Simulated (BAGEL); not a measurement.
# SiF2 (SMILES F[Si]F) at 3 levels

Aim: a comparison of 3 runs (HF/def2-SVP, PBE0/def2-SVP, B3LYP/6-31G*) of SiF2. 

The calculation is run with BAGEL 1.2.2.

5 further runs of the same task are left out: 1 that didn't finish, 4 set aside as unsound or not needed.

**What is known from experiment.**

The species is the free difluorosilylene molecule, with a singlet ground state, X ¹A₁. All values are taken from reference works.

Geometry offers the most direct comparison. Microwave spectroscopy gives an equilibrium Si–F distance of 1.590 Å and an equilibrium F–Si–F angle of 100.8° [5], which correspond to the minimum of a calculated potential surface. The effective r₀ angle is 101.0° [4]. The rotational constants A₀ = 1.021, B₀ = 0.294 and C₀ = 0.228 cm⁻¹ [4] belong to the ground vibrational level, so constants computed from a static geometry differ from them by vibrational averaging.

For the gas, the symmetric stretch is given as 853 cm⁻¹ and the bend as 344 cm⁻¹ [3]. A second compilation puts the bend at 345 cm⁻¹, listed with matrix data but possibly from gas-phase work, and the symmetric and antisymmetric stretches of the matrix-isolated molecule at 851.5 and 864.6 cm⁻¹ [2]. These are observed fundamentals. Harmonic frequencies should lie above them, by roughly 10 cm⁻¹ for the stretches and less for the bend. The matrix values also contain a shift due to the host, which a calculation on the free molecule leaves out.

The electric dipole moment of the singlet is 1.23 ± 0.02 D [1].

Two excited states have r₀ structures from electronic spectroscopy. The triplet ³B₁ has a bond length of 1.586 Å and an angle of 113.1°, and the singlet ¹B₁ has 1.601 Å and 115.9° [3]. The origin T₀₀ of the triplet lies 26319.478 cm⁻¹ above the ground state [3]. It connects the lowest vibrational levels of the two states, so its counterpart is the adiabatic energy difference corrected for the change in zero-point energy, not the vertical excitation energy. The singlet A ¹B₁ is excited from the ground state at 225 nm in laser-induced fluorescence on fluorine-containing plasmas [6]. That wavelength marks a vibronic transition and is likewise no measure of the vertical energy.

The enthalpy of formation is much less settled. The values for the gas are −638 ± 6 kJ/mol at 298 K [9], −619 ± 17 kJ/mol from tensimetric work [7], −587.85 kJ/mol [8] and −582 kJ/mol from transpiration measurements [7]. The first two agree within their uncertainties. The last two are older values and carry less weight. With 56 kJ/mol between the extremes, the set can expose a gross error in a computed enthalpy but cannot rank good methods.

The first ionisation energy of 11.29 ± 0.1 eV, from retarding-potential-difference electron impact [10], is an old threshold. Later values are lower, near 10.8 eV, and it is a poor target for calculation.

Sources

[1] a printed reference work, on gas-phase electric dipole moments of inorganic molecules
[2] a printed reference work, on vibrational frequencies of triatomic metal halides
[3] a printed reference work, on spectroscopy of triatomic heavy carbene analogs
[4] a printed reference work, on rotational constants and geometry of small molecules
[5] a printed reference work, on gas-phase molecular structures of inorganic molecules
[6] a printed reference work, on laser-induced fluorescence detection of plasma species
[7] a printed reference work, on structures and heats of formation of silylenes
[8] a printed reference work, on thermochemical and exergy tables of inorganic chemicals
[9] a printed reference work, on enthalpies of formation of free radicals
[10] a printed reference work, on ionization and appearance potentials of silicon compounds

This is context; the session makes no direct comparison.

## (1) Starting point

The species is SiF2 (3 atoms), meant as a singlet with charge 0. As SMILES, `F[Si]F`. Geometry: relaxed at PBE0-D4/def2-TZVP.

Bond lengths: F1–Si2 1.602 Å, Si2–F3 1.602 Å. Angles: F1–Si2–F3 100.6°.

## (2) A single-point energy at HF/def2-SVP (run 1)

Contents of hf.json:

```json
{ "bagel" : [

{
  "title" : "molecule",
  "basis" : "svp",
  "df_basis" : "qzvpp-jkfit",
  "angstrom" : true,
  "geometry" : [
    { "atom" : "F", "xyz" : [    0.166300,    1.246800,    0.229400 ] },
    { "atom" : "Si", "xyz" : [   -0.594900,   -0.046400,   -0.330100 ] },
    { "atom" : "F", "xyz" : [    0.428600,   -1.200400,    0.100700 ] }
  ]
},
{
  "title" : "hf",
  "charge" : 0,
  "df" : false
},
{
  "title" : "print",
  "file" : "orbitals.molden",
  "orbitals" : true
}

]}
```

The run is started by

```sh
$ BAGEL_NUM_THREADS=1 BAGEL hf.json > hf.out
```

The program printed:

```text
* using 1 threads per process

  ===============================================================
  ===============================================================

  *** Geometry ***

  { "atom" : "F", "xyz" : [      0.314261,      2.356111,      0.433503 ] },
  { "atom" : "Si", "xyz" : [     -1.124198,     -0.087683,     -0.623799 ] },
  { "atom" : "F", "xyz" : [      0.809937,     -2.268427,      0.190295 ] },

  Number of auxiliary basis functions:      282

  Since a DF basis is specified, we compute 2- and 3-index integrals:
    o Being stored without compression. Storage requirement is 0.005 GB

  Number of basis functions:       46
  Number of electrons      :       32

    * METHOD: MOLECULE                             0.04

  *** RHF ***

  === Nuclear Repulsion ===
   100.6584136052

      * DIIS with orbital gradients will be used.

  === RHF iteration (svp) ===
      0       -487.19806437          0.03775650           0.04
      1       -487.56903841          0.02006231           0.04
      2       -487.63490841          0.00327223           0.04
      3       -487.63785997          0.00052681           0.04
      4       -487.63798037          0.00022236           0.04
      5       -487.63799391          0.00007888           0.05
      6       -487.63799615          0.00001770           0.04
      7       -487.63799629          0.00000362           0.04
      8       -487.63799630          0.00000075           0.04
      9       -487.63799630          0.00000029           0.04
     10       -487.63799630          0.00000012           0.03
     11       -487.63799630          0.00000003           0.04
     12       -487.63799630          0.00000001           0.03
     13       -487.63799630          0.00000000           0.03
    * SCF iteration converged.

    * Permanent dipole moment:
           (    0.447407,     0.034883,     0.248257) a.u.

    * METHOD: HF                                   0.59

    * METHOD: PRINT                                0.01

  ===============================================================
```

It took 1.3 s on 1 thread of AMD EPYC 9R14 (Zen 4), shared host; peak memory 0.08 GiB.

## (3) A single-point energy at PBE0/def2-SVP (density fitting with qzvpp-jkfit) (run 2)

Contents of input.json:

```json
{ "bagel": [

{
  "title": "molecule",
  "basis": "svp",
  "df_basis": "qzvpp-jkfit",
  "angstrom": "false",
  "geometry": [
    { "atom": "F", "xyz": [  0.31426145,  2.35611053,  0.43350317 ] },
    { "atom": "Si", "xyz": [ -1.12419807, -0.08768329, -0.62379859 ] },
    { "atom": "F", "xyz": [  0.80993662, -2.26842724,  0.19029542 ] }
  ]
},
{
  "title": "ks",
  "xc_func": "pbe0"
},
{
  "title": "print",
  "file": "orbitals.molden",
  "orbitals": "true"
}

]}
```

The run is started by

```sh
$ BAGEL_NUM_THREADS=1 BAGEL input.json > input.out
```

The program printed:

```text
* using 1 threads per process

  ===============================================================
  ===============================================================

  *** Geometry ***

  { "atom" : "F", "xyz" : [      0.314261,      2.356111,      0.433503 ] },
  { "atom" : "Si", "xyz" : [     -1.124198,     -0.087683,     -0.623799 ] },
  { "atom" : "F", "xyz" : [      0.809937,     -2.268427,      0.190295 ] },

  Number of auxiliary basis functions:      282

  Since a DF basis is specified, we compute 2- and 3-index integrals:
    o Being stored without compression. Storage requirement is 0.005 GB

  Number of basis functions:       46
  Number of electrons      :       32

    * METHOD: MOLECULE                             0.04

  *** Kohn-Sham DFT ***

    * Removing 3637 points whose weight is below 1.00e-10
    * Grid points: 41081

  === Nuclear Repulsion ===
   100.6584137578

       - DIIS with orbital gradients will be used.

  === KS iteration (pbe0 / svp) ===
      0       -474.06287564          0.17343911           0.08
      1       -457.89551826          0.23352259           0.06
      2       -477.29325031          0.16627797           0.04
      3       -488.08248169          0.03657366           0.05
      4       -488.66112067          0.01403072           0.04
      5       -488.69301027          0.00251980           0.05
      6       -488.69406159          0.00080968           0.05
      7       -488.69415962          0.00007749           0.04
      8       -488.69416038          0.00001373           0.04
      9       -488.69416042          0.00000600           0.04
     10       -488.69416043          0.00000325           0.05
     11       -488.69416043          0.00000040           0.05
     12       -488.69416043          0.00000009           0.05
     13       -488.69416043          0.00000008           0.05
     14       -488.69416043          0.00000001           0.05
    * SCF iteration converged.

    * Permanent dipole moment:
           (    0.340008,     0.026509,     0.188662) a.u.

    * METHOD: KS                                   0.85

    * METHOD: PRINT                                0.01

  ===============================================================
```

It took 1.5 s on 1 thread of AMD EPYC 9R14 (Zen 4), shared host; peak memory 0.13 GiB.

## (4) The energy at B3LYP/6-31G(d) (density fitting with qzvpp-jkfit, Cartesian functions) (run 3)

Contents of calc.json:

```json
{ "bagel": [

{
  "title": "molecule",
  "basis": "6-31gs.json",
  "df_basis": "qzvpp-jkfit",
  "angstrom": true,
  "cartesian": true,
  "geometry": [
    { "atom": "F", "xyz": [    0.166300,    1.246800,    0.229400 ] },
    { "atom": "Si", "xyz": [   -0.594900,   -0.046400,   -0.330100 ] },
    { "atom": "F", "xyz": [    0.428600,   -1.200400,    0.100700 ] }
  ]
},
{ "title": "ks", "xc_func": "b3lyp" },
{ "title": "print", "file": "orbitals.molden", "orbitals": true }

]}
```

The basis set 6-31G* is read from a file made from the Basis Set Exchange's data (not shown).

The run is started by

```sh
$ BAGEL_NUM_THREADS=1 BAGEL calc.json > calc.out
```

The program printed:

```text
* using 1 threads per process

  ===============================================================
  ===============================================================

  Cartesian basis functions are used
  *** Geometry ***

  { "atom" : "F", "xyz" : [      0.314261,      2.356111,      0.433503 ] },
  { "atom" : "Si", "xyz" : [     -1.124198,     -0.087683,     -0.623799 ] },
  { "atom" : "F", "xyz" : [      0.809937,     -2.268427,      0.190295 ] },

  Number of auxiliary basis functions:      341

  Since a DF basis is specified, we compute 2- and 3-index integrals:
    o Being stored without compression. Storage requirement is 0.007 GB

  Number of basis functions:       49
  Number of electrons      :       32

    * METHOD: MOLECULE                             0.06

  *** Kohn-Sham DFT ***

    * Removing 3637 points whose weight is below 1.00e-10
    * Grid points: 41081

  === Nuclear Repulsion ===
   100.6584136052

       - DIIS with orbital gradients will be used.

  === KS iteration (b3lyp / 6-31gs.json) ===
      0       -473.01954847          0.20688282           0.09
      1       -458.77175647          0.24993693           0.06
      2       -477.07398578          0.18504728           0.05
      3       -488.49972020          0.04807652           0.05
      4       -489.24373501          0.00584734           0.06
      5       -489.25735499          0.00158711           0.05
      6       -489.25823436          0.00040295           0.05
      7       -489.25826468          0.00004067           0.05
      8       -489.25826510          0.00001454           0.05
      9       -489.25826515          0.00000652           0.05
     10       -489.25826515          0.00000312           0.05
     11       -489.25826516          0.00000044           0.06
     12       -489.25826516          0.00000004           0.05
     13       -489.25826516          0.00000002           0.06
     14       -489.25826516          0.00000000           0.06
    * SCF iteration converged.

    * Permanent dipole moment:
           (    0.310952,     0.024244,     0.172544) a.u.

    * METHOD: KS                                   0.97

    * METHOD: PRINT                                0.01

  ===============================================================
```

It took 1.7 s on 1 thread of AMD EPYC 9R14 (Zen 4), shared host; peak memory 0.13 GiB.

## (5) All runs side by side

```tsv
run	level	integral approximation	Cartesian functions	energy (Eh)	dipole moment (D)	HOMO energy (eV)	LUMO energy (eV)	wall time
1	HF/def2-SVP	none	no	-487.637996	1.30	-11.02	1.22	1.3 s
2	PBE0/def2-SVP (density fitting with qzvpp-jkfit)	qzvpp-jkfit	no	-488.694160	0.99	-8.19	-1.98	1.5 s
3	B3LYP/6-31G* (density fitting with qzvpp-jkfit, Cartesian functions)	qzvpp-jkfit	yes	-489.258265	0.91	-7.87	-2.05	1.7 s
```

## (6) Outcome

| quantity | value |
| --- | --- |
| run 3: total energy | -489.25827 Eh |
| run 3: dipole moment | 0.91 D |
| run 3: HOMO energy | -7.87 eV |
| run 3: LUMO energy | -2.05 eV |
| run 3: HOMO–LUMO gap | 5.82 eV |

What this shows: The dipole moment (its size) runs from 0.91 D (B3LYP/6-31G*) to 1.30 D (HF/def2-SVP). The two ends differ in method and basis. The HOMO–LUMO gap runs from 5.82 eV (B3LYP/6-31G*) to 12.24 eV (HF/def2-SVP). Totals of different functionals can't be ranked against each other. All runs together took 4.5 s, the longest 1.7 s.
